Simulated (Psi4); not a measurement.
**CH6Si (SMILES [H][Si]([H])([H])C): B3LYP/6-31G(d) (spherical functions)**

Aim: the energy change on altering one bond length of CH6Si at B3LYP/6-31G* (spherical functions), from 2 runs. 

The results are computed with Psi4 1.11.

5 further runs of the same task are left out: 4 that didn't finish, 1 set aside as unsound or not needed.

**Experimental background.**

Methylsilane is a symmetric rotor whose threefold axis runs along the C–Si bond. A compilation of rotational spectroscopy gives the rotational constant B, perpendicular to that axis, as 10968.96 MHz [5]. The compiled C–Si bond length is 1.867 Å [4], and the compiled electric dipole moment of the gas-phase molecule is 0.735 D [1].

The gas-phase heat of formation from the elements is listed as −8.0 kcal/mol, a compiled experimental value [3]. For breaking one Si–H bond to give CH₃SiH₂ and H, a reference work lists an enthalpy of 374.9 kJ/mol at 298 K [6]; this is an older value, and later work puts it higher. Zero-point energy, only partly offset by thermal terms, places this enthalpy roughly 20 kJ/mol below the static bond energy.

Fragmentation on ionization was studied in the gas phase by electron impact with the retarding potential difference method. The compiled appearance energies are 11.45 ± 0.05 eV for CH₄Si⁺, formed with loss of H₂, 11.80 ± 0.05 eV for CH₅Si⁺, formed with loss of H, and 14.05 ± 0.05 eV for CH₃Si⁺, formed with loss of H₂ and H [2]. Among these three channels, loss of H₂ thus opens first, 0.35 eV below loss of a hydrogen atom. These energies are onsets of ion formation, not adiabatic reaction energies.

Sources

[1] a printed reference work, on gas-phase electric dipole moments of small molecules
[2] a printed reference work, on ionization and appearance potentials of silicon compounds
[3] a printed reference work, on calculated and experimental heats of formation of molecules
[4] a printed reference work, on pi bonding and geometry of small molecules
[5] a printed reference work, on rotational energy levels of symmetric rotor molecules
[6] a printed reference work, on bond dissociation energies of polyatomic molecules

This is context; the session makes no direct comparison.

### Step 1. The structure to begin with

The species is CH6Si (8 atoms), meant as a singlet with charge 0. As SMILES, `[H][Si]([H])([H])C`. The coordinates come from a GFN2-xTB relaxation.

Bond lengths: Si1–C2 1.895 Å, C2–H3 1.086 Å, C2–H4 1.087 Å, C2–H5 1.087 Å, Si1–H6 1.465 Å, Si1–H7 1.465 Å, Si1–H8 1.465 Å. Some angles: Si1–C2–H3 111.3°, Si1–C2–H4 111.3°, Si1–C2–H5 111.3°, C2–Si1–H6 109.6°, C2–Si1–H7 109.6°, C2–Si1–H8 109.6°, H3–C2–H4 107.5°, H3–C2–H5 107.6°, H4–C2–H5 107.6°, H6–Si1–H7 109.4°.

### Step 2. A single-point energy at B3LYP/6-31G(d) (spherical functions)

File calc.inp:

```
memory 1600 MB

molecule system {
  Si    -0.001940     0.003040    -0.911630
  C      0.002260    -0.003450     0.983790
  H     -1.007880     0.045000     1.380680
  H      0.551160     0.846440     1.380230
  H      0.466040    -0.905320     1.373720
  H      1.377200    -0.025270    -1.405730
  H     -0.667430     1.214970    -1.396360
  H     -0.719410    -1.175410    -1.404700
  symmetry c1
  no_reorient
  no_com
}

set reference rks
set puream true
set e_convergence 1e-09
set d_convergence 1e-08
set scf_type pk
set dft_radial_points 99
set dft_spherical_points 590

e_tot, wfn = energy("b3lyp/6-31G*", return_wfn=True)
oeprop(wfn, "LOWDIN_CHARGES", "WIBERG_LOWDIN_INDICES", "MAYER_INDICES")
print_variables()
```

Launch:

```
$ psi4 -i calc.inp -o calc.out -n 1
```

calc.out:

```text
[...]
  Running in c1 symmetry.
[...]
  Nuclear repulsion =   62.765006577323007
[...]
  Multiplicity = 1
[...]
  Nalpha       = 13
  Nbeta        = 13
[...]
    Number of basis functions: 44
[...]
   @RKS iter   1:  -331.00899811995265   -3.25378e-01   1.36682e-02 ADIIS/DIIS
[...]
   @RKS iter   9:  -331.20743584980403   -1.93268e-12   2.75907e-09 DIIS
[...]
    Orbital Energies [Eh]
    ---------------------
    Doubly Occupied:
       1A    -66.100753     2A    -10.159908     3A     -5.266027
       4A     -3.623715     5A     -3.623714     6A     -3.623228
       7A     -0.698252     8A     -0.522388     9A     -0.409086
      10A     -0.408931    11A     -0.337695    12A     -0.337670
      13A     -0.320733
[...]
  @RKS Final Energy:  -331.20743584980403
   => Energetics <=
    Nuclear Repulsion Energy =             62.7650065773230068
    One-Electron Energy =                -580.5848114617576812
    Two-Electron Energy =                 209.7078569554425371
    DFT Exchange-Correlation Energy =     -23.0954879208118982
    Empirical Dispersion Energy =           0.0000000000000000
    VV10 Nonlocal Energy =                  0.0000000000000000
    Total Energy =                       -331.2074358498040283
[...]
 Multipole Moments:
 ------------------------------------------------------------------------------------
     Multipole            Electronic (a.u.)      Nuclear  (a.u.)        Total (a.u.)
 ------------------------------------------------------------------------------------
 L = 1.  Multiply by 2.5417464519 to convert [e a0] to [Debye]
 Dipole X            :          0.0270175           -0.0263050            0.0007125
 Dipole Y            :         -0.0430074            0.0420842           -0.0009232
 Dipole Z            :         13.3524340          -13.1000350            0.2523990
 Magnitude           :                                                    0.2524017
[...]
```

It took 6.3 s on 1 thread of AMD EPYC 9R45 (Zen 5), shared host; peak memory 0.78 GiB.

### Step 3. The distorted shape

File ch6si.xyz:

```xyz
8
CH6Si
Si    -0.002570     0.004014    -1.195992
C      0.002260    -0.003450     0.983790
H     -1.007880     0.045000     1.380680
H      0.551160     0.846440     1.380230
H      0.466040    -0.905320     1.373720
H      1.376570    -0.024296    -1.690092
H     -0.668060     1.215944    -1.680722
H     -0.720040    -1.174436    -1.689062
```

File ch6si.py:

```python
import psi4

psi4.set_memory('1600 MB')
psi4.set_num_threads(1)
psi4.core.set_output_file('ch6si.out', False)

with open('ch6si.xyz') as f:
    atoms = ''.join(f.readlines()[2:])
geom = psi4.geometry('0 1\n' + atoms + 'symmetry c1')

options = {'basis': '6-31G*', 'reference': 'rks', 'puream': True, 'e_convergence': 1e-09, 'd_convergence': 1e-08, 'scf_type': 'pk', 'dft_radial_points': 99, 'dft_spherical_points': 590}
psi4.set_options(options)

e, wfn = psi4.energy("b3lyp", return_wfn=True)
print(f'b3lyp energy: {e:.10f} Eh')
for k, v in sorted(psi4.core.scalar_variables().items()):
    print(f'{k:45s} {v:18.10f}')
```

Launch:

```
$ python ch6si.py
```

ch6si.out:

```text
[...]
  Running in c1 symmetry.
[...]
  Nuclear repulsion =   58.469450262915821
[...]
  Multiplicity = 1
[...]
  Nalpha       = 13
  Nbeta        = 13
[...]
    Number of basis functions: 44
[...]
   @RKS iter   1:  -331.00810655146694   -4.92315e-01   1.29709e-02 ADIIS/DIIS
[...]
   @RKS iter   9:  -331.18931897612271   -7.67386e-12   7.32268e-09 DIIS
[...]
    Orbital Energies [Eh]
    ---------------------
    Doubly Occupied:
       1A    -66.117295     2A    -10.170845     3A     -5.279409
       4A     -3.637261     5A     -3.636990     6A     -3.636989
       7A     -0.677748     8A     -0.528686     9A     -0.395446
      10A     -0.395290    11A     -0.347271    12A     -0.347247
      13A     -0.295101
[...]
  @RKS Final Energy:  -331.18931897612271
   => Energetics <=
    Nuclear Repulsion Energy =             58.4694502629158208
    One-Electron Energy =                -571.9281780092403551
    Two-Electron Energy =                 205.3092643006772846
    DFT Exchange-Correlation Energy =     -23.0398555304755170
    Empirical Dispersion Energy =           0.0000000000000000
    VV10 Nonlocal Energy =                  0.0000000000000000
    Total Energy =                       -331.1893189761227063
[...]
 Multipole Moments:
 ------------------------------------------------------------------------------------
     Multipole            Electronic (a.u.)      Nuclear  (a.u.)        Total (a.u.)
 ------------------------------------------------------------------------------------
 L = 1.  Multiply by 2.5417464519 to convert [e a0] to [Debye]
 Dipole X            :         -0.0032980            0.0036395            0.0003415
 Dipole Y            :          0.0054953           -0.0058994           -0.0004041
 Dipole Z            :         -1.7830402            1.8777327            0.0946925
 Magnitude           :                                                    0.0946939
[...]
```

On the terminal:

```text
b3lyp energy: -331.1893189761 Eh
CURRENT ENERGY                                   -331.1893189761
CURRENT REFERENCE ENERGY                         -331.1893189761
DD SOLVATION ENERGY                                 0.0000000000
DFT FUNCTIONAL TOTAL ENERGY                      -331.1893189761
DFT TOTAL ENERGY                                 -331.1893189761
DFT VV10 ENERGY                                     0.0000000000
DFT XC ENERGY                                     -23.0398555305
GRID ELECTRONS ALPHA                               13.0000000292
GRID ELECTRONS BETA                                13.0000000292
GRID ELECTRONS TOTAL                               26.0000000583
NUCLEAR REPULSION ENERGY                           58.4694502629
ONE-ELECTRON ENERGY                              -571.9281780092
PCM POLARIZATION ENERGY                             0.0000000000
PE ENERGY                                           0.0000000000
SCF ITERATION ENERGY                             -331.1893189761
SCF ITERATIONS                                      9.0000000000
SCF TOTAL ENERGY                                 -331.1893189761
TWO-ELECTRON ENERGY                               205.3092643007
XC GRID RADIAL POINTS                              99.0000000000
XC GRID SPHERICAL POINTS                          590.0000000000
XC GRID TOTAL POINTS                           445938.0000000000
```

Wall time 6.3 s (1 thread of AMD EPYC 9R45 (Zen 5), shared host); peak memory 0.77 GiB.

### Step 4. Summary of results

At B3LYP/6-31G* (spherical functions):

| quantity | value |
| --- | --- |
| first shape: total energy | -331.20744 Eh |
| first shape: dipole moment | 0.64 D |
| first shape: HOMO energy | -8.73 eV |
| first shape: LUMO energy | 1.09 eV |
| first shape: HOMO–LUMO gap | 9.82 eV |
| distorted shape: total energy | -331.18932 Eh |
| distorted shape: dipole moment | 0.24 D |
| distorted shape: HOMO energy | -8.03 eV |
| distorted shape: LUMO energy | 0.56 eV |
| distorted shape: HOMO–LUMO gap | 8.59 eV |
| energy change with the Si1–C2 bond stretched from 1.895 to 2.180 Å | 0.493 eV |

In words: With the Si1–C2 bond stretched from 1.895 to 2.180 Å the energy rises by 0.49 eV (47.6 kJ/mol). The first shape isn't relaxed at this level, so the change isn't measured from a minimum.
